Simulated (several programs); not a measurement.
**What each method gives for CdS (zincblende)**

Measured values to be reproduced:
- band gap: 2.5 eV (direct gap at room temperature; 300 K; a printed reference work on band gaps of semiconductors and isotope table)

CdS built on the zincblende prototype, relaxed with r2SCAN in the unnamed code, was computed with several methods. The symmetry is F-43m (No. 216, cubic); a = 5.878 Å in the conventional setting, 25.39 Å³ an atom. Around Cd lie 4 S at 2.55 Å; around S lie 4 Cd at 2.55 Å. Spin-unpolarised throughout.

Space group F-43m (No. 216). a = 5.878 Å, b = 5.878 Å, c = 5.878 Å, α = 90.00°, β = 90.00°, γ = 90.00°

| atom | site | symmetry | x | y | z |
| --- | --- | --- | --- | --- | --- |
| Cd | 4a | -43m | 0.0000 | 0.0000 | 0.0000 |
| S | 4d | -43m | 0.2500 | 0.2500 | 0.7500 |

Gaps and times are for a single point on this cell; volume and bulk modulus come from each method's own relaxation or energy curve at fixed shape. Times are rough, from shared hosts (Arm Neoverse V2; Intel Xeon Platinum 8488C). A dagger marks a closed or tiny gap in a crystal that DFT finds insulating: a failure of the method or a wrong SCF state. A star marks a curve whose lowest point is an end point. PM6 (MOPAC), PM7 (MOPAC), GFN1-xTB (tblite), GFN2-xTB (tblite) treat a cluster of cells at its zone centre, which samples few k points: where these miss a band edge, the gap comes out too large for that reason alone. Gaps from k meshes are read at a limited set of points (mesh, symmetry points, PBE's band edges), so each method's own least gap may be somewhat smaller. Force fields have no electrons; where one was fitted to this phase, its volume and modulus reflect the fit. xTB and the PM methods were fitted mostly to molecules, and can miss a solid's gap by electronvolts. Minimal bases can be far off for gaps. Times of the plane-wave ladder aren't listed, since it ran on unlike processors and cards. GLLB-SC's gap includes the derivative discontinuity. G0W0 is at finite bands, cutoff and mesh. d marks a direct gap, i an indirect one (no mark: not told apart), a dash a value that wasn't computed or didn't pass its checks.

```
                               method              kind  gap (eV)  own volume (Å³/atom)  bulk modulus (GPa)  atoms computed  processor time
             CdTeZnSeHgS0.sw (LAMMPS)       force field         –                 24.83                  61               2               –
 light PBE (260 eV and a coarse mesh)  light plane-wave    1.12 d                     –                   –               2          0.86 s
                    GFN1-xTB (tblite)     tight binding     0.00†                 27.24                  42         cluster               –
                                  PBE         semilocal    1.10 d                 26.02                  53               2               –
                    GFN2-xTB (tblite)     tight binding     0.34†                27.81*                 22*         cluster               –
                       PBE/SZV (CP2K)       small basis    0.85 d                 25.35                  74               2               –
               PBE/single zeta (GPAW)       small basis    1.11 d                     –                   –               2               –
                               r2SCAN         semilocal    1.54 d                 25.39                  61               2               –
                       GLLB-SC (GPAW)   model potential      2.30                     –                   –               2               –
                          PM7 (MOPAC)    semi-empirical      6.52                 25.70                 120         cluster               –
                              PBE+SOC         semilocal    1.08 d                     –                   –               2               –
                      PBE/DZVP (CP2K)       small basis    1.06 d                 26.55                  52               2               –
G0W0@r2SCAN (180 eV screening cutoff)         many-body      2.18                     –                   –               2               –
 G0W0@HSE06 (180 eV screening cutoff)         many-body      2.47                     –                   –               2               –
  G0W0@PBE0 (180 eV screening cutoff)         many-body      2.67                     –                   –               2               –
                          PM6 (MOPAC)    semi-empirical      2.64                     –                   –         cluster               –
                                 PBE0            hybrid    2.75 d                     –                   –               2               –
                                HSE06            hybrid    2.11 d                     –                   –               2               –
   G0W0@PBE (210 eV screening cutoff)         many-body      1.79                     –                   –               2               –
```

Against HSE06 (2.11 eV) and with closed or daggered gaps left aside, the nearest gap at the points sampled is that of G0W0@r2SCAN (180 eV screening cutoff) (+0.07 eV) and the farthest that of PM7 (MOPAC) (+4.41 eV). HSE06 is only a yardstick of convenience, and nearness to it can be luck.

Volumes against r2SCAN's: CdTeZnSeHgS0.sw (LAMMPS) -2.2 %, GFN1-xTB (tblite) +7.3 %, PBE +2.5 %, PBE/SZV (CP2K) -0.2 %, PM7 (MOPAC) +1.2 %, PBE/DZVP (CP2K) +4.6 %.

Comparison with experiment:
- Band gap, measured 2.5 eV: light PBE (260 eV and a coarse mesh) -1.38 eV, GFN1-xTB (tblite) -2.50 eV, PBE -1.40 eV, GFN2-xTB (tblite) -2.16 eV, PBE/SZV (CP2K) -1.65 eV, PBE/single zeta (GPAW) -1.39 eV, r2SCAN -0.96 eV, GLLB-SC (GPAW) -0.20 eV, PM7 (MOPAC) +4.02 eV, PBE+SOC -1.42 eV, PBE/DZVP (CP2K) -1.44 eV, G0W0@r2SCAN (180 eV screening cutoff) -0.32 eV, G0W0@HSE06 (180 eV screening cutoff) -0.03 eV, G0W0@PBE0 (180 eV screening cutoff) +0.17 eV, PM6 (MOPAC) +0.14 eV, PBE0 +0.25 eV, HSE06 -0.39 eV, G0W0@PBE (210 eV screening cutoff) -0.71 eV.
The calculations are for a static lattice; samples hold vibrations, temperature and, in optical gaps, excitons. A measured value is shown where most reports agree with it, and only for the quantities listed.

Only the rows marked +SOC include spin-orbit coupling.
